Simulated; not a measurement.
**GaP (F-43m): optical spectrum from a Python script**

Program: an electronic-structure code, driven from Python. Level of theory: DFT PBEsol, plane waves, PAW. These are calculated values, not measurements.

### Step 1. The structure

It takes space group F-43m (No. 216, cubic). The conventional cell has a = 5.451 Å, b = 5.451 Å, c = 5.451 Å, α = 90.00°, β = 90.00°, γ = 90.00°. Ga (site symmetry -43m) is surrounded by 4 P at 2.36 Å. P (site symmetry -43m) has 4 Ga at 2.36 Å as nearest neighbours.

No structure file is read: the coordinates are typed or built in the script.

### Step 2. The script

File run_optics.py:

```python
"""Independent-particle optical spectrum of GaP."""

from dataclasses import dataclass

import dft as az
import matplotlib.pyplot as plt
import numpy as np


@dataclass(frozen=True)
class RunConfig:
    smearing: str = "fixed"


opts = RunConfig()

xtal = (
    az.Lattice.of((0.0, 2.72525, 2.72525), (2.72525, 0.0, 2.72525), (2.72525, 2.72525, 0.0))
    .atom("Ga", (0.0, 0.0, 0.0))
    .atom("P", (0.25, 0.25, 0.25))
)

base = (
    xtal.calculation()
    .functional(az.Functional.PBESOL)
    .basis(19 * az.Ha)
    .kpoints(6)
    .occupations(opts.smearing)
    .optics(energy_step=0.1, nscf_kmesh=(8, 8, 8))
)
done = base.run()
spectra = done.optics()
energy, filling = np.asarray(spectra.photon_energy_ev), spectra.band_filling
gapped = filling.kind == "insulating"
eps1 = np.asarray(filling.eps1 if gapped else filling.eps1_interband)[:3].mean(axis=0)
eps2 = np.asarray(filling.eps2 if gapped else filling.eps2_interband)[:3].mean(axis=0)
print("filling:", filling.kind, "- valid up to", round(spectra.valid_up_to_ev, 2), "eV,", spectra.n_bands, "bands")
top = min(10, spectra.valid_up_to_ev)
# mean of xx, yy and zz; between bands only where the bands are partly filled
shown = energy <= top
plt.figure(figsize=(4.8, 3.2))
plt.plot(energy[shown], eps1[shown], label="eps1")
plt.plot(energy[shown], eps2[shown], label="eps2")
plt.xlabel("photon energy (eV)")
plt.legend()
plt.tight_layout()
plt.savefig("optics.png", dpi=100)
peak = int(np.argmax(np.where(shown & (energy > 0.3), eps2, 0)))
print(f"strongest absorption at {energy[peak]:.2f} eV, eps2 = {eps2[peak]:.2f}")
if gapped:
    print("eps_inf, bands beyond those summed included:", np.round(filling.eps_inf[:3], 3))
print("f-sum electrons:", np.round(filling.get("f_sum_n_eff"), 3))
```

### Step 3. Running it

Launch:

```bash
python run_optics.py
```

**Question.** How long does this script take on 1 thread of Arm Neoverse V2, shared host, and how much memory does it need?

About 11 s, with a peak of 0.51 GiB.
